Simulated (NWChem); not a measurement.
# IF (iodine monofluoride): levels of theory compared

Wanted: a comparison of 4 runs (HF/def2-TZVP, MP2/def2-TZVP, CCSD/def2-TZVP, CCSD(T)/def2-TZVP) of IF (iodine monofluoride). 

The calculation is run with NWChem 7.3.0.

11 further runs of the same task are left out: 11 that didn't finish.

**What is known from experiment.**

Q: How long is the bond?
A: Microwave spectroscopy gives an equilibrium distance rₑ of 1.9097813 ± 0.0000038 Å, a compiled value [4] that compares directly with the minimum of a calculated potential curve. An older compiled length, 1.906 Å [5], is about 0.004 Å shorter and is best set aside.

Q: How strong is the bond?
A: Reference works give a dissociation energy of 66.2 kcal/mol [6] and an experimental bond energy of 67.0 kcal/mol [7]. The calculated well depth should lie higher than a dissociation energy from the ground vibrational level by the zero-point energy, roughly 0.9 kcal/mol. Leaving out spin-orbit coupling raises the calculated bond energy by a further 7 kcal/mol or so, mainly because the free iodine atom is then not stabilised.

Q: What is the enthalpy of formation?
A: For the gas formed from the elements, compiled values are −94.8 ± 3.8 kJ/mol at 298 K [2] and a standard value of −22.86 kcal/mol [1]; these agree within the stated uncertainty. At 0 K they are −92.9 ± 3.8 kJ/mol [2] and −22.192 ± 0.9 kcal/mol [3], which are nearly identical once converted.

Q: How much energy removes an electron?
A: The compiled first ionization energy is 10.62 eV, from experimental work of 1984 [2]. Spin-orbit splitting of the cation's ²Π ground state lowers the first threshold by roughly 0.3 eV relative to a calculation without it.

Sources

[1] a printed reference work, on standard formation enthalpies of inorganic substances
[2] a printed reference work, on gas-phase ionization energies and ion formation enthalpies
[3] a printed reference work, on enthalpies of formation of small gas molecules
[4] a printed reference work, on nuclear moments and diatomic microwave bond lengths
[5] a printed reference work, on bond force constants and lengths of diatomic molecules
[6] a printed reference work, on thermodynamic properties of gaseous interhalogen compounds
[7] a printed reference work, on polar covalence and bond energies of gaseous halides

This is context; the session makes no direct comparison.

## (1) The system as given

IF: 2 atoms, total charge 0, spin state singlet. SMILES: `FI`. The F1–I2 distance was set to 4.202 Å, away from the relaxed value.

## (2) A single-point energy at HF/def2-TZVP (core potential) (run 1)

Contents of fi.nw:

```
start fi
title "FI energy"
memory stack 880 mb heap 220 mb global 1100 mb
charge 0

geometry units au noautosym nocenter noautoz
 F   0.00000000  0.00000000 -4.33076284
 I   0.00000000  0.00000000  3.60892147
end

basis spherical bse
 * library def2-TZVP
end

ecp bse
 I library def2-TZVP
end

scf
 thresh 1e-08
 maxiter 80
end

task scf
```

Command:

```sh
$ nwchem fi.nw > fi.out
```

Output:

```text
[...]
  functions       =    81
[...]
  wavefunction    = RHF
[...]
         Total SCF energy =   -395.850260048493
      One-electron energy =   -712.180990931845
      Two-electron energy =    287.992072667860
 Nuclear repulsion energy =     28.338658215493
        Time for solution =     28.2s
[...]
```

Wall time 30 s (1 thread of Intel Xeon Platinum 8259CL at 2.50GHz (Skylake/Cascade Lake), shared host); peak memory 0.1 GiB.

## (3) A single-point energy at MP2/def2-TZVP (core potential) (run 2)

Contents of run.py:

```python
from ase import Atoms
from ase.calculators.nwchem import NWChem

molecule = Atoms(['F', 'I'], positions=[
    [0.000000, 0.000000, -2.291741],
    [0.000000, 0.000000, 1.909759],
])

calc = NWChem(
    label='job',
    theory='mp2',
    memory='2200 mb',
    basis='def2-TZVP',
    basispar='spherical bse',
    scf={'nopen': '0', 'rhf': None, 'thresh': '1e-08', 'maxiter': '80'},
    mp2={'freeze': 'core 5', 'tight': None},
    task='energy',
    **{'ecp bse': {'I library': 'def2-TZVP'}},
)
molecule.calc = calc

e = molecule.get_potential_energy()
print(f"E = {e:.6f} eV")
```

Command:

```sh
$ export ASE_NWCHEM_COMMAND="nwchem PREFIX.nwi > PREFIX.nwo"
$ python run.py
```

Output:

```text
E = -10795.292329 eV
```

The calculator wrote job.nwi:

```
title "job"

permanent_dir job

scratch_dir job

start job

geometry units angstrom nocenter noautosym noautoz
  F  0.0000000000000000e+00 0.0000000000000000e+00 -2.2917410000000000e+00
  I  0.0000000000000000e+00 0.0000000000000000e+00 1.9097590000000000e+00
end

memory 2200 mb

basis spherical bse noprint
   * library def2-TZVP
end

scf
  nopen 0
  rhf
  thresh 1e-08
  maxiter 80
end
mp2
  freeze core 5
  tight
end
ecp bse
  I library def2-TZVP
end

task mp2 energy
```

job.nwo:

```text
Northwest Computational Chemistry Package (NWChem) 7.3.0
             --------------------------------------------------------

           Job information
           ---------------

    nwchem branch   = 7.3.0
    use scalapack   = T
    input           = job.nwi
    prefix          = job.
    data base       = job/job.db
    status          = startup
    nproc           =        1

           Memory information
           ------------------

    heap     =     72089598 doubles =      550.0 Mbytes
    stack    =     72089595 doubles =      550.0 Mbytes
    global   =    144179200 doubles =     1100.0 Mbytes (distinct from heap & stack)
    total    =    288358393 doubles =     2200.0 Mbytes
    verify   = yes
    hardfail = no

           Directory information
           ---------------------

  0 permanent = job
  0 scratch   = job

                                NWChem Input Module
                                -------------------

                                        job
                                        ---

[... 83 lines left out ...]
 Convergence threshold     :          1.000E-08
[... 15 lines left out ...]
       Final RHF  results
[... 3 lines left out ...]
      One-electron energy =   -712.180995016643
[... 1 line left out ...]
 Nuclear repulsion energy =     28.338660246324
[... 35 lines left out ...]
                       ROHF Final Molecular Orbital Analysis
[... 212 lines left out ...]
 Semi-direct pass number   1 of   1  for RHF alpha+beta  at       28.8s
 Done moints_semi at       31.1s
 Done maket at       31.3s
 Done multipass loop at       31.3s

          -------------------------------------------
          SCF energy                -395.850260064746
          Correlation energy          -0.869418943707
          Singlet pairs               -0.491705212819
          Triplet pairs               -0.377713730888
          Total MP2 energy          -396.719679008453
          -------------------------------------------

          ---------------------------------------------------
                    Spin Component Scaled (SCS) MP2
          Same spin pairs                     -0.251809153926
          Same spin scaling factor             0.333333333333
          Opposite spin pairs                 -0.617609789782
          Opposite spin scaling fact.          1.200000000000
          SCS-MP2 correlation energy          -0.825068132380
          Total SCS-MP2 energy              -396.675328197126
          ---------------------------------------------------

 -----------------------
 Task  times  cpu:       31.3s     wall:       31.3s
 Total times  cpu:       31.3s     wall:       31.3s
```

It took 33 s on 1 thread of Intel Xeon Platinum 8259CL at 2.50GHz (Skylake/Cascade Lake), shared host; peak memory 0.19 GiB.

Run 3 isn't shown in full; the table further down has it.

## (4) A single-point energy at CCSD(T)/def2-TZVP (core potential) (run 4)

Contents of struct.nw:

```
start struct
title "FI ccsd(t)"
memory total 2200 mb
charge 0

geometry units angstrom noautosym nocenter noautoz
  F     0.000000    0.000000   -2.291741
  I     0.000000    0.000000    1.909759
end

basis spherical bse
  * library def2-TZVP
end

ecp bse
  I library def2-TZVP
end

scf
  thresh 1e-08
  maxiter 80
end

ccsd
  freeze core 5
  maxiter 60
end

task ccsd(t) energy
```

Command:

```sh
$ nwchem struct.nw > struct.out
```

Output:

```text
[...]
  functions       =    81
[...]
  wavefunction    = RHF
[...]
         Total SCF energy =   -395.850260062269
      One-electron energy =   -712.180995009455
      Two-electron energy =    287.992074700861
 Nuclear repulsion energy =     28.338660246324
        Time for solution =     29.0s
[...]
 Total MP2 energy:           -396.719679006048068
[...]
             energy      energy      error      ampl     ampl      Block
                                                time     time      time
[...]
 Total CCSD energy:           -396.672866038594918
[...]
 Total CCSD+T(CCSD) energy:           -396.848407019075864
[...]
 Total CCSD(T) energy:                -396.815909524128926
[...]
```

Wall time 3.6 min (1 thread of Intel Xeon Platinum 8259CL at 2.50GHz (Skylake/Cascade Lake), shared host); peak memory 0.23 GiB.

## (5) The series

| run | level | module | frozen core orbitals | energy (Eh) | HOMO energy (eV) | LUMO energy (eV) | HOMO–LUMO gap (eV) | wall time |
| --- | --- | --- | --- | --- | --- | --- | --- | --- |
| 1 | HF/def2-TZVP (core potential) | scf | – | -395.850260 | -10.15 | -6.05 | 4.11 | 30 s |
| 2 | MP2/def2-TZVP (core potential) | mp2 | 5 | -396.719679 | -10.15 | -6.05 | 4.11 | 33 s |
| 3 | CCSD/def2-TZVP (core potential) | ccsd | 5 | -396.672866 | -10.15 | -6.05 | 4.11 | 3 min |
| 4 | CCSD(T)/def2-TZVP (core potential) | ccsd(t) | 5 | -396.815910 | -10.15 | -6.05 | 4.11 | 3.6 min |

## (6) What came out

```
                                          quantity          value
                               run 4: total energy  -396.81591 Eh
        run 4: HOMO energy (Hartree–Fock orbitals)      -10.15 eV
        run 4: LUMO energy (Hartree–Fock orbitals)       -6.05 eV
      run 4: HOMO–LUMO gap (Hartree–Fock orbitals)        4.11 eV
run 4: correlation energy (5 core orbitals frozen)     -965.6 mEh
                             run 4: (T) correction    -143.04 mEh
```

What this shows: Below the HF energy at the same shape and in the same basis (def2-TZVP): MP2 -869.4 mEh; CCSD -822.6 mEh; CCSD(T) -965.6 mEh. In runs 1, 2, 3, 4 a closed-shell determinant meets a far-stretched bond, which it describes badly. All runs together took 7.6 min, the longest 3.6 min.
